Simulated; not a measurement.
# BePd: response to strain, displacements and fields

Method: DFT LDA, scalar-relativistic, plane waves, PAW.

### Step 1. Starting point

The structure is cubic, space group Pm-3m (No. 221). Conventional cell: a = 2.813 Å, b = 2.813 Å, c = 2.813 Å, α = 90.00°, β = 90.00°, γ = 90.00°. Around Be (site symmetry m-3m) lie 8 Pd at 2.44 Å. Around Pd (site symmetry m-3m) lie 8 Be at 2.44 Å.

Structure file:

```cif
data_structure
_symmetry_space_group_name_H-M 'Pm-3m'
_symmetry_Int_Tables_number 221
_cell_length_a 2.8130
_cell_length_b 2.8130
_cell_length_c 2.8130
_cell_angle_alpha 90.000
_cell_angle_beta 90.000
_cell_angle_gamma 90.000
_cell_volume 22.26
loop_
_atom_site_label
_atom_site_type_symbol
_atom_site_symmetry_multiplicity
_atom_site_Wyckoff_symbol
_atom_site_fract_x
_atom_site_fract_y
_atom_site_fract_z
_atom_site_occupancy
Be1 Be 1 a 0.00000 0.00000 0.00000 1
Pd1 Pd 1 b 0.50000 0.50000 0.50000 1
```

The structure comes from the Crystallography Open Database.

(A quick probe on a coarse mesh, which set the mesh and smearing, is not shown.)

### Step 3. Full relaxation

input.yaml reads:

```yaml
crystal:
  lattice:
    - [2.813, 0.0, 0.0]
    - [0.0, 2.813, 0.0]
    - [0.0, 0.0, 2.813]
  atoms:
    - { symbol: Be, position: [0.0, 0.0, 0.0] }
    - { symbol: Pd, position: [0.5, 0.5, 0.5] }
basis:
  ecutwfc: 420
kpoints:
  mp_grid: { grid: [14, 14, 14] }
hamiltonian:
  xc: lda
scf:
  occupations: { method: gaussian, width: 0.1 }
output:
  forces: true
  stress: true
  eigenvalues: true
  write_density: true
  write_potential: true
  elf: true
  volumetric_format: npy
relax:
  adjacent_minimum: "off"
  f_tol: 0.005
  max_steps: 80
  cell: { stress_tol: 0.05 }
```

The run is started by

```sh
$ dft run input.yaml --threads 1 --pin off --max-ram 2560MiB --backend cpu --events-out ev --progress --plain --runs-dir out
```

**Question.** How long does this run take on 1 thread of Arm Neoverse V1, shared host, and how much memory does it need?

About 12 s, with a peak of 0.32 GiB.
